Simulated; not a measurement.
**HS (SMILES [SH]) at 6 levels**

We compute a comparison of 6 runs (UHF/3-21G, U-wB97M-V/3-21G, UBHLYP/3-21G, UB2PLYP/cc-pVDZ, UPBE0/cc-pVDZ, UBCCD(T)/3-21G) of HS. 

The results are computed with an electronic-structure code.

55 further runs of the same task are left out: 2 that didn't finish, 53 set aside as unsound or not needed.

**Experimental background.**

HS is a diatomic radical with a single S–H σ bond and an unpaired electron in a π orbital that is essentially a sulfur 3p lone-pair orbital. All values here are taken from reference works.

The ground-state bond length is 1.341 Å [9], in line with the usual equilibrium distance. The harmonic frequency of the same state is 2697.0 cm⁻¹ [9]; this is an older value, and later measurements run from about the same figure to some 15 cm⁻¹ above it. The bond dissociation energy D₀ is given as 3.53 eV [8], which is low against the usual value of about 3.6 eV. As a D₀, it is smaller than the well depth of a calculated potential curve by the zero-point energy, about 0.17 eV.

The bond is only weakly polar, with a dipole moment of 0.758 D [7].

Removing an electron from the π shell takes 10.4219 ± 0.0004 eV [4]. Adding one fills that shell and gives closed-shell HS⁻; the electron affinity is listed as 2.319 ± 0.01 eV [5] and as 2.314 eV [6], a difference that lies within the uncertainty of the first.

For the gas-phase enthalpy of formation, the values are 143.0 ± 0.8 kJ/mol at 298 K [3], 138.5 ± 8 kJ/mol at 298 K [2] and 145 ± 20 kJ/mol [1]. They span 6.5 kJ/mol and agree within their uncertainties, the first being much the most tightly bounded.

Sources

[1] a printed reference work, on thermochemical and electrochemical data tables
[2] a printed reference work, on heats of formation of free radicals
[3] a printed reference work, on enthalpies of formation of free radicals
[4] a printed reference work, on ionisation energies of gas-phase atoms and small molecules
[5] a printed reference work, on electron affinities from negative-ion charge transfer reactions
[6] a printed reference work, on electron affinities and ionization of atoms and molecules
[7] a printed reference work, on electric dipole moments of small molecules
[8] a printed reference work, on spectroscopic constants of diatomic molecules
[9] a printed reference work, on ab initio calculations of small molecule properties

This is context; the session makes no direct comparison.

## Step 1: The structure to begin with

HS has 2 atoms, charge 0, and is taken as a doublet. As SMILES, `[SH]`. The H2–S1 distance was set to 3.364 Å, away from the relaxed value.

## Step 2: The energy at UHF/3-21G (run 1)

Contents of run.yaml:

```yaml
crystal:
  periodic: [false, false, false]
  atoms:
    - {symbol: S, position_ang: [2.298235, -0.751238, 1.181837]}
    - {symbol: H, position_ang: [-0.574560, 0.187810, -0.295460]}
basis:
  gaussian:
    orbitals: 3-21G.json
magnetization:
  spin_polarized: true
  initial_magnetization: 1
hamiltonian:
  xc: hf
accuracy: high
```

The basis set 3-21G is read from a file made from the Basis Set Exchange's data (not shown).

The run is started by

```bash
$ dft run run.yaml --threads 1 --pin off --max-ram 3480MiB --events-out events.jsonl --progress --plain --runs-dir runs
```

The program printed:

```text
Warning: RAYON_NUM_THREADS=1 ignored (pool sized by the plan → 1); use --threads N
Functional definition: HF
  name "HF"
  exchange = exact_x
  correlation = 0
258 factors; integrals over basis functions are off by at most 3.6e-9 eV
mean field evaluation 1: about -10768.8957 eV, gradient 1.0e1 eV
mean field evaluation 2: about -10768.8965 eV, gradient 1.0e1 eV
mean field evaluation 4: about -10772.3366 eV, gradient 9.0e0 eV
mean field evaluation 8: about -10773.9169 eV, gradient 7.9e0 eV
mean field evaluation 16: about -10777.0178 eV, gradient 5.8e-9 eV
mean field evaluation 32: about -10776.9848 eV, gradient 8.5e-3 eV
mean field evaluation 64: about -10776.9848 eV, gradient 7.7e-8 eV
mean field evaluation 96: about -10776.2922 eV, gradient 1.5e-1 eV
mean field evaluation 128: about -10772.5738 eV, gradient 9.6e-9 eV
mean field -10777.01784296 eV, -396.0481008038 hartree, gradient 1.4e-8 eV, S^2 1.742578; 7 other end points of the search recorded, 0 dependent functions left out
reference -10777.01784296 eV, -396.0481008038 hartree; 9, 8 occupied and 6, 7 virtual orbitals, 258 factors
Total energy: -10777.01784296 eV, -396.0481008038 hartree
```

Wall time 0.18 s (1 thread of Arm Neoverse V1, shared host).

## Step 3: A single-point energy at U-wB97M-V/3-21G (run 2)

Contents of run.yaml:

```yaml
crystal:
  periodic: [false, false, false]
  atoms:
    - symbol: S
      position_ang: [2.298235, -0.751238, 1.181837]
    - symbol: H
      position_ang: [-0.574560, 0.187810, -0.295460]
basis:
  gaussian:
    orbitals: 3-21G.json
magnetization:
  spin_polarized: true
  initial_magnetization: 1
accuracy: high
hamiltonian:
  xc: {name: wB97M-V}
```

The basis set 3-21G is read from a file made from the Basis Set Exchange's data (not shown).

The run is started by

```bash
$ dft run run.yaml --threads 1 --pin off --max-ram 3480MiB --events-out events.jsonl --progress --plain --runs-dir runs
```

The program printed (excerpt; [...] marks lines left out):

```text
Warning: RAYON_NUM_THREADS=1 ignored (pool sized by the plan → 1); use --threads N
Functional definition: wB97M-V
  name "wB97M-V"
[...]
  gx(w, u) = 1 - cx + cx01*u + cx10*w
  gss(w, u) = css00 + css04*u^4 + css10*w + css20*w^2 + css43*w^4*u^3
  gos(w, u) = cos00 + cos10*w + (cos20 + cos21*u)*w^2 + (cos60 + cos61*u)*w^6
[...]
      + integral(e_c_pw_mod_opposite_spin*gos(b97_w_opposite, b97_u_opposite)) + vv10(b, c)
258 factors; integrals over basis functions are off by at most 3.6e-9 eV
107 factors; integrals over basis functions are off by at most 1.8e-9 eV
[...]
mean field -10792.43497919 eV, -396.6146701100 hartree, gradient 7.0e-8 eV, S^2 1.728715; 6 other end points of the search recorded, 0 dependent functions left out
reference -10792.43498147 eV, -396.6146701937 hartree; 9, 8 occupied and 6, 7 virtual orbitals, 258 factors
Total energy: -10792.43498147 eV, -396.6146701937 hartree
```

Run time: 43 s. Hardware: 1 thread of Arm Neoverse V1, shared host; peak memory 0.26 GiB.

Runs 3 to 5 aren't shown in full; the table further down has their settings and results.

## Step 4: The energy at UBCCD(T)/3-21G (run 6)

Contents of molecule.yaml:

```yaml
crystal:
  periodic: [false, false, false]
  atoms:
    - symbol: S
      position_ang: [2.298235, -0.751238, 1.181837]
    - symbol: H
      position_ang: [-0.574560, 0.187810, -0.295460]
basis:
  gaussian:
    orbitals: 3-21G.json
magnetization:
  spin_polarized: true
  initial_magnetization: 1
correlation:
  method: bccd_t
  frozen_orbitals: {H: 0, S: 5}
accuracy: high
scf:
  omitted_lower_state_checks: [cluster_reference, increment]
```

The basis set 3-21G is read from a file made from the Basis Set Exchange's data (not shown).

The run is started by

```bash
$ dft run molecule.yaml --threads 1 --pin off --max-ram 3480MiB --events-out events.jsonl --progress --plain --runs-dir runs
```

The program printed:

```text
Warning: RAYON_NUM_THREADS=1 ignored (pool sized by the plan → 1); use --threads N
[... 18 lines left out ...]
5 core orbitals not correlated: weight in the atoms' cores, before any rotation towards them, 1.000 or more for the frozen orbitals, at most 0.000 for the correlated occupied ones
[... 36 lines left out ...]
Total energy: -10777.74031665 eV, -396.0746512220 hartree
Checks for a lower state left out: cluster_reference, increment
```

Run time: 0.6 s. Hardware: 1 thread of Arm Neoverse V1, shared host.

## Step 5: The series

```tsv
run	level	frozen core orbitals	energy (Eh)	⟨S²⟩	wall time
1	UHF/3-21G	–	-396.048101	1.743	0.18 s
2	U-wB97M-V/3-21G	–	-396.614670	1.729	43 s
3	UBHLYP/3-21G	–	-396.655309	1.731	3.3 s
4	UB2PLYP/cc-pVDZ	5	-398.473240	1.737	8.7 s
5	UPBE0/cc-pVDZ	–	-398.469345	1.730	6.3 s
6	UBCCD(T)/3-21G	5	-396.074651	1.743	0.6 s
```

## Step 6: Results

| quantity | value |
| --- | --- |
| run 6: total energy | -396.07465 Eh |
| run 6: correlation energy (5 core orbitals frozen) | -26.6 mEh |
| run 6: (T) correction | -0.16 mEh |
| run 6: ⟨S²⟩ of the reference determinant | 1.743 |

In words: Totals of different functionals can't be ranked against each other. Spin contamination of the reference: run 1 ⟨S²⟩ = 1.74, run 6 ⟨S²⟩ = 1.74, run 4 ⟨S²⟩ = 1.74, run 3 ⟨S²⟩ = 1.73, run 5 ⟨S²⟩ = 1.73, run 2 ⟨S²⟩ = 1.73. Where it is this large, the reference is a mixture of spin states, and values that rest on it are in doubt. All runs together took 62 s, the longest 43 s.
